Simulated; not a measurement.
# AsH3 (arsine): levels of theory compared

Aim: a comparison of 6 runs (UHF/STO-3G, B2PLYP/STO-3G, BHLYP/STO-3G, BLYP/STO-3G, wB97X/STO-3G, UMP2/STO-3G) of AsH3 (arsine). 

Program for the calculation: unnamed code.

29 further runs of the same task are left out: 1 that didn't finish, 28 set aside as unsound or not needed.

**What is known from experiment.**

The values below, all compiled in reference works, refer to gaseous AsH₃ unless AsD₃ is named. The equilibrium As–H distance from microwave and infrared spectroscopy is 1.511 Å, with an equilibrium H–As–H angle of 92.1° [7]; this geometry is the direct counterpart of an optimised structure. Other compiled distances are 152 pm [6] and 1.5192 ± 0.002 Å, the latter being the lower end of a reported range [5]. Other values for the angle are 91.8° [8] and 91.6° [9]. A rotational constant of 3.723 cm⁻¹ is also listed [15], but it is an old value and lies below the usual B₀, near 3.75 cm⁻¹. The dipole moment is given as 0.22 D [13], which agrees with the usual value, and as 0.20 D [14], which is slightly low. The ⁷⁵As quadrupole coupling constant e²Qq is −160.1 ± 0.4 MHz in AsH₃ and −165.9 ± 0.4 MHz in AsD₃ [13]. Both are old values, and later work on AsH₃ gives a magnitude larger by roughly 2 to 3 MHz, well outside the quoted uncertainty.

The fundamentals of AsH₃ are listed as ν₁ = 2116, ν₂ = 905, ν₃ = 2123 and ν₄ = 1003 cm⁻¹ [13]. A second set, from infrared and Raman spectra of the gas, has ν₁ = 2122, ν₂ = 906 and ν₄ = 1005 cm⁻¹ [12]. For ν₁ the lower value is the closer to modern work, while both values of ν₄ are a few cm⁻¹ too high. For AsD₃ the fundamentals are ν₁ = 1523, ν₂ = 660, ν₃ = 1529 and ν₄ = 714 cm⁻¹ [13]. Anharmonicity matters most for the stretches: harmonic frequencies should lie above the observed ones by roughly 90 cm⁻¹ in AsH₃ and by about half as much in AsD₃. Ultraviolet photoelectron spectroscopy gives two sets of energies for ionisation from the 2a₁ orbital, which leaves the ion in its ²A₁ state. The adiabatic values are 9.89 ± 0.01 and 10.06 ± 0.03 eV, and the vertical ones 10.51 ± 0.01 and 10.58 ± 0.02 eV [11]. The adiabatic pair thus differs by 0.17 eV, far more than the stated uncertainties. For the ²E ion state the adiabatic and vertical energies are 11.9 ± 0.1 and 12.9 ± 0.1 eV [11]. The ultraviolet absorption of the neutral molecule has a maximum at 183 nm [10]. The enthalpy of formation from the elements at 298 K is 15.88 kcal/mol [1], also given as 15.9 kcal/mol [2]; at 0 K it is 17.70 kcal/mol [3]. The standard molar entropy at 298.15 K is 222.78 J/(mol K) [4]. The dissociation energy of the H₂As–H bond is listed as 319.2 kJ/mol [10], which is best read as a bond enthalpy near room temperature. A static well depth would be higher by roughly 20 kJ/mol, mainly because zero-point energy is lost when the bond breaks.

Sources

[1] a printed reference work, on standard thermochemical properties of inorganic compounds
[2] a printed reference work, on standard thermodynamic properties of elements and inorganic compounds
[3] a printed reference work, on standard thermochemical data for arsenic and barium compounds
[4] a printed reference work, on thermodynamic functions of common elements and compounds
[5] a printed reference work, on bonding and structure of organoarsenic and organoantimony compounds
[6] a printed reference work, on bonding and hybridisation in main-group hydrides
[7] a printed reference work, on gas-phase structures of small inorganic molecules
[8] a printed reference work, on bond lengths and angles of gas-phase molecules
[9] a printed reference work, on XH stretching frequencies of simple hydrides
[10] a printed reference work, on structure and properties of AH3 type molecules
[11] a printed reference work, on ultraviolet photoelectron ionization energies of small molecules
[12] a printed reference work, on spectroscopy and analysis of organoarsenic and related compounds
[13] a printed reference work, on properties of arsenic, antimony and bismuth trihydrides
[14] a printed reference work, on dipole moments and liquid properties of inorganic substances
[15] a printed reference work, on rotational constants and geometries of four-atomic molecules

The runs below aren't set against these values.

## Step 1: The molecule

The species is AsH3 (4 atoms), meant as a singlet with charge 0. SMILES: `[AsH3]`. The H4–As1 distance was set to 3.804 Å, away from the relaxed value. At this shape a bond of the SMILES string is far longer than usual.

Bond lengths: As1–H2 1.522 Å, As1–H3 1.522 Å. Angles: H2–As1–H3 92.0°.

## Step 2: The energy at UHF/STO-3G (run 1)

File job.yaml:

```yaml
crystal:
  periodic: [false, false, false]
  atoms:
    - {symbol: As, position_ang: [-1.940368, 1.837764, 0.296757]}
    - {symbol: H, position_ang: [-1.374668, 1.980464, 1.702157]}
    - {symbol: H, position_ang: [-2.792568, 0.644664, 0.703857]}
    - {symbol: H, position_ang: [0.933900, -0.412500, -0.774500]}
basis:
  gaussian:
    orbitals: STO-3G
hamiltonian:
  xc: hf
accuracy: high
magnetization:
  spin_polarized: true
  initial_magnetization: 0
```

On the command line:

```sh
dft run job.yaml --threads 1 --pin off --max-ram 2610MiB --events-out events.jsonl --progress --plain --runs-dir runs
```

The log of the run:

```text
Warning: RAYON_NUM_THREADS=1 ignored (pool sized by the plan → 1); use --threads N
Functional definition: HF
  name "HF"
  exchange = exact_x
  correlation = 0
251 factors; integrals over basis functions are off by at most 2.2e-8 eV
mean field evaluation 1: about -60149.9789 eV, gradient 5.7e0 eV
mean field evaluation 2: about -60149.9867 eV, gradient 5.6e0 eV
mean field evaluation 4: about -60149.7017 eV, gradient 1.2e1 eV
mean field evaluation 8: about -60155.0461 eV, gradient 1.6e-1 eV
mean field evaluation 16: about -60161.0073 eV, gradient 3.3e-6 eV
mean field evaluation 32: about -60157.3753 eV, gradient 1.4e0 eV
mean field -60161.00733141 eV, -2210.8762408339 hartree, gradient 1.6e-8 eV, S^2 1.007223; 1 other end points of the search recorded, 0 dependent functions left out
reference -60161.00733141 eV, -2210.8762408339 hartree; 18, 18 occupied and 3, 3 virtual orbitals, 251 factors
Total energy: -60161.00733141 eV, -2210.8762408339 hartree
```

Run time: 0.18 s. Hardware: 1 thread of Intel Xeon Platinum 8488C (Sapphire Rapids), shared host.

## Step 3: The energy at B2PLYP/STO-3G (run 2)

File molecule.yaml:

```yaml
crystal:
  periodic: [false, false, false]
  atoms:
    - {symbol: As, position_ang: [-1.940368, 1.837764, 0.296757]}
    - {symbol: H, position_ang: [-1.374668, 1.980464, 1.702157]}
    - {symbol: H, position_ang: [-2.792568, 0.644664, 0.703857]}
    - {symbol: H, position_ang: [0.933900, -0.412500, -0.774500]}
basis:
  gaussian:
    orbitals: STO-3G
hamiltonian:
  xc: {name: B2PLYP}
correlation:
  frozen_orbitals: {As: 9, H: 0}
accuracy: high
```

On the command line:

```sh
dft run molecule.yaml --threads 1 --pin off --max-ram 2610MiB --events-out events.jsonl --progress --plain --runs-dir runs
```

The log of the run:

```text
Warning: RAYON_NUM_THREADS=1 ignored (pool sized by the plan → 1); use --threads N
Functional definition: B2PLYP
  name "B2PLYP"
  parameter a = 0.53
  parameter c = 0.27
  exchange = (1 - a)*b88_x + a*exact_x
  correlation = (1 - c)*lyp_c + c*(mp2_os + mp2_ss)
251 factors; integrals over basis functions are off by at most 2.2e-8 eV
mean field evaluation 1: about -60177.0121 eV, gradient 1.0e1 eV
mean field evaluation 2: about -60177.0059 eV, gradient 1.0e1 eV
mean field evaluation 4: about -60174.7793 eV, gradient 1.2e1 eV
mean field evaluation 8: about -60183.9463 eV, gradient 5.2e0 eV
mean field evaluation 16: about -60184.1374 eV, gradient 2.0e-8 eV
mean field -60184.13740575 eV, -2211.7262553879 hartree, gradient 2.0e-8 eV, S^2 0.000000; 0 other end points of the search recorded, 0 dependent functions left out; unrestricted orbitals would lower it
9 core orbitals not correlated: weight in the atoms' cores, before any rotation towards them, 1.000 or more for the frozen orbitals, at most 0.000 for the correlated occupied ones
reference -60184.13742353 eV, -2211.7262560412 hartree; 9, 9 occupied and 3, 3 virtual orbitals, 251 factors
second order -9.32804043 eV of doubles, -0.00000000 eV of singles
Total energy: -60186.65599445 eV, -2211.8188118152 hartree
```

Wall time 0.82 s (1 thread of Intel Xeon Platinum 8488C (Sapphire Rapids), shared host).

Runs 3 to 5 aren't shown in full; the table further down has their settings and results.

## Step 4: A single-point energy at UMP2/STO-3G (run 6)

File in.yaml:

```yaml
basis:
  gaussian:
    orbitals: STO-3G
crystal:
  periodic: [false, false, false]
  atoms:
    - {symbol: As, position_ang: [-1.940368, 1.837764, 0.296757]}
    - {symbol: H, position_ang: [-1.374668, 1.980464, 1.702157]}
    - {symbol: H, position_ang: [-2.792568, 0.644664, 0.703857]}
    - {symbol: H, position_ang: [0.933900, -0.412500, -0.774500]}
magnetization:
  spin_polarized: true
  initial_magnetization: 0
correlation:
  method: mp2
  frozen_orbitals: {As: 9, H: 0}
accuracy: high
```

On the command line:

```sh
dft run in.yaml --threads 1 --pin off --max-ram 2610MiB --events-out events.jsonl --progress --plain --runs-dir runs
```

The log of the run:

```text
Warning: RAYON_NUM_THREADS=1 ignored (pool sized by the plan → 1); use --threads N
[... 4 set-up lines as earlier in the session ...]
251 factors; integrals over basis functions are off by at most 2.2e-8 eV
mean field evaluation 1: about -60149.9789 eV, gradient 5.7e0 eV
mean field evaluation 2: about -60149.9867 eV, gradient 5.6e0 eV
mean field evaluation 4: about -60149.7017 eV, gradient 1.2e1 eV
mean field evaluation 8: about -60155.0461 eV, gradient 1.6e-1 eV
mean field evaluation 16: about -60161.0073 eV, gradient 3.3e-6 eV
mean field evaluation 32: about -60161.0073 eV, gradient 1.9e-2 eV
mean field evaluation 64: about -60155.0465 eV, gradient 6.8e-7 eV
mean field -60161.00733141 eV, -2210.8762408339 hartree, gradient 1.6e-8 eV, S^2 1.007223; 5 other end points of the search recorded, 0 dependent functions left out
9 core orbitals not correlated: weight in the atoms' cores, before any rotation towards them, 1.000 or more for the frozen orbitals, at most 0.000 for the correlated occupied ones
reference -60161.00733141 eV, -2210.8762408339 hartree; 9, 9 occupied and 3, 3 virtual orbitals, 251 factors
second order -0.72755333 eV of doubles, -0.00000000 eV of singles
Total energy: -60161.73488474 eV, -2210.9029779257 hartree
```

Run time: 0.24 s. Hardware: 1 thread of Intel Xeon Platinum 8488C (Sapphire Rapids), shared host.

## Step 5: The series

```tsv
run	level	frozen core orbitals	energy (Eh)	wall time
1	UHF/STO-3G	–	-2210.876241	0.18 s
2	B2PLYP/STO-3G	9	-2211.818812	0.82 s
3	BHLYP/STO-3G	–	-2212.162520	0.61 s
4	BLYP/STO-3G	–	-2212.027754	1 s
5	wB97X/STO-3G	–	-2212.125239	2.9 s
6	UMP2/STO-3G	9	-2210.902978	0.24 s
```

## Step 6: Results

```
                                          quantity           value
                               run 6: total energy  -2210.90298 Eh
run 6: correlation energy (9 core orbitals frozen)       -26.7 mEh
          run 6: ⟨S²⟩ of the reference determinant           1.007
```

Totals of different functionals can't be ranked against each other. In run 2 the log says that unrestricted orbitals would lower the reference, so the values rest on an unstable closed-shell determinant (other closed-shell runs at this shape may share the fault). In runs 1, 2, 3, 4, 5, 6 the basis is minimal, so the values are rough. In runs 2, 3, 4, 5 a closed-shell determinant meets a far-stretched bond, which it describes badly. Spin contamination of the reference: run 1 ⟨S²⟩ = 1.01, run 6 ⟨S²⟩ = 1.01. Where it is this large, the reference is a mixture of spin states, and values that rest on it are in doubt. All runs together took 5.8 s, the longest 2.9 s.
